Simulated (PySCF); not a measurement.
# GeCl2 (SMILES Cl[Ge]Cl) at BLYP/aug-cc-pVDZ

What is the energy change on altering one bond length of GeCl2 at BLYP/aug-cc-pVDZ? 

Program for the calculation: PySCF 2.14.0.

2 further runs of the same task are left out: 2 set aside as unsound or not needed.

**Experimental background.**

The values below come from reference works and concern the single bent molecule, in the gas except where a matrix is named.

Gas electron diffraction gives a Ge–Cl bond length of 2.183 Å and a Cl–Ge–Cl angle of 100.3° [2]. Both are thermal averages. Vibrational averaging makes the diffraction distance longer than the equilibrium distance r_e, by roughly 0.01 Å here, so it does not allow a direct test of r_e at the level of thousandths of an ångström.

For the ¹A₁ ground state in the gas, the symmetric stretch ν₁ is 391 cm⁻¹ and the bend ν₂ is 159 cm⁻¹ [3]. Raman spectra of the molecule isolated in solid N₂ at 5 K give ν₁ = 390 cm⁻¹ and ν₃ = 362 cm⁻¹ [4]. The ν₃ value thus belongs to a molecule perturbed by its host and is a looser guide to the free one.

The origin T₀₀ of the transition from ¹A₁ to the triplet ³B₁ lies at 22315.0 cm⁻¹ [3]. It connects vibrational ground levels, so its counterpart is an adiabatic singlet–triplet separation with zero-point energies included, not a vertical excitation.

The enthalpy of formation of the gas from the elements at 298 K is −171 ± 5 kJ/mol [1], which allows a check on energies only to within that margin.

Sources

[1] a printed reference work, on enthalpies of formation of free radicals
[2] a printed reference work, on gas-phase molecular structures, bond lengths and angles
[3] a printed reference work, on spectroscopy of triatomic heavy carbene analogs
[4] a printed reference work, on Raman vibrational frequencies of matrix-isolated small molecules

The runs below aren't set against these values.

## (1) The molecule

GeCl2: 3 atoms, total charge 0, spin state singlet. SMILES: `Cl[Ge]Cl`. The shape is that of a PBE0-D4/def2-TZVP optimisation.

Bond lengths: Cl1–Ge2 2.182 Å, Ge2–Cl3 2.182 Å. Angles: Cl1–Ge2–Cl3 100.0°.

## (2) The energy at BLYP/aug-cc-pVDZ

input.py reads:

```python
from pyscf import gto, dft

system = gto.M(
    atom='Cl -0.065420 -1.681680 0.422740; Ge -0.421210 0.067170 -0.832020; Cl 0.486630 1.614500 0.409270',
    max_memory=1860,
    charge=0,
    spin=0,
    basis='aug-cc-pvdz',
    verbose=3,
)

ks = dft.RKS(system, xc='blyp')
ks.grids.level = 5
ks.conv_tol = 1e-10
ks.kernel()
if not ks.converged:
    ks = ks.newton().run(ks.mo_coeff, ks.mo_occ)

etot = ks.e_tot
print('Final energy', etot)
```

On the command line:

```bash
OMP_NUM_THREADS=1 python input.py
```

The log of the run:

```text
converged SCF energy = -2997.53482913652
Final energy -2997.534829136523
```

Wall time 25 s (1 thread of AMD EPYC (Zen 3), shared host); peak memory 0.46 GiB.

## (3) The distorted shape

run.py reads:

```python
from pyscf import gto, dft

mol = gto.Mole()
mol.atom = '''
Cl     0.414243    -5.821757     2.695759
Ge    -0.795972     0.126933    -1.572290
Cl     0.919597     3.050963     0.773408
'''
mol.verbose = 4
mol.basis = 'aug-cc-pvdz'
mol.charge = 0
mol.unit = 'bohr'
mol.max_memory = 1860
mol.build()

myscf = dft.RKS(mol)
myscf.xc = 'blyp'
myscf.conv_tol = 1e-10
myscf.grids.level = 5
myscf.kernel()
if not myscf.converged:
    myscf = myscf.newton().run(myscf.mo_coeff, myscf.mo_occ)

energy = myscf.e_tot
print('E(%s) = %.9f' % ('BLYP', energy))
```

On the command line:

```bash
OMP_NUM_THREADS=1 python run.py
```

The log of the run:

```text
PySCF version 2.14.0

[INPUT] num. atoms = 3
[INPUT] num. electrons = 66
[INPUT] charge = 0
[INPUT] spin (= nelec alpha-beta = 2S) = 0
[INPUT] symmetry False subgroup None
[INPUT] Mole.unit = bohr
[INPUT] Symbol           X                Y                Z      unit          X                Y                Z       unit  Magmom
[INPUT]  1 Cl     0.219207955383  -3.080741131914   1.426534228932 AA    0.414243000000  -5.821757000000   2.695759000000 Bohr   0.0
[INPUT]  2 Ge    -0.421210242930   0.067170050914  -0.832020036957 AA   -0.795972000000   0.126933000000  -1.572290000000 Bohr   0.0
[INPUT]  3 Cl     0.486629775630   1.614500090960   0.409269888343 AA    0.919597000000   3.050963000000   0.773408000000 Bohr   0.0

nuclear repulsion = 237.048891015312
number of shells = 25
number of NR pGTOs = 186
number of NR cGTOs = 90
basis = aug-cc-pvdz
ecp = {}

[... 42 lines left out ...]
WARN: HOMO -0.201603824493723 == LUMO -0.200857808286153
[... 7 lines left out ...]
WARN: HOMO -0.191729337216809 == LUMO -0.191681032780814
[... 3 lines left out ...]
WARN: HOMO -0.191845304357268 == LUMO -0.191806118409505
[... 3 lines left out ...]
WARN: HOMO -0.194602192119318 == LUMO -0.1938643185157
[... 32 lines left out ...]
converged SCF energy = -2997.44340962797
E(BLYP) = -2997.443409628
```

Run time: 38 s. Hardware: 1 thread of AMD EPYC (Zen 3), shared host; peak memory 0.46 GiB.

## (4) Summary of results

At BLYP/aug-cc-pVDZ:

| quantity | value |
| --- | --- |
| first shape: total energy | -2997.53483 Eh |
| first shape: dipole moment | 1.94 D |
| first shape: HOMO energy | -6.97 eV |
| first shape: LUMO energy | -3.78 eV |
| first shape: HOMO–LUMO gap | 3.19 eV |
| distorted shape: total energy | -2997.44341 Eh |
| distorted shape: dipole moment | 8.54 D |
| distorted shape: HOMO energy | -5.50 eV |
| distorted shape: LUMO energy | -5.34 eV |
| distorted shape: HOMO–LUMO gap | 0.17 eV |
| energy change with the Cl1–Ge2 bond stretched from 2.182 to 3.927 Å | 2.488 eV |

One bond (distorted shape) is far stretched, which a spin-restricted single reference describes badly; a broken-symmetry solution may lie lower. With the Cl1–Ge2 bond stretched from 2.182 to 3.927 Å the energy rises by 2.49 eV (57 kcal/mol). The first shape isn't relaxed at this level, so the change isn't measured from a minimum. A restricted reference can't describe the breaking bond well at this length. Mulliken charges (first shape) run from -0.30 on Cl1 to +0.60 on Ge2; in a basis this large or diffuse they mean little. Mulliken charges (distorted shape) run from -0.49 on Cl1 to +0.70 on Ge2; in a basis this large or diffuse they mean little.
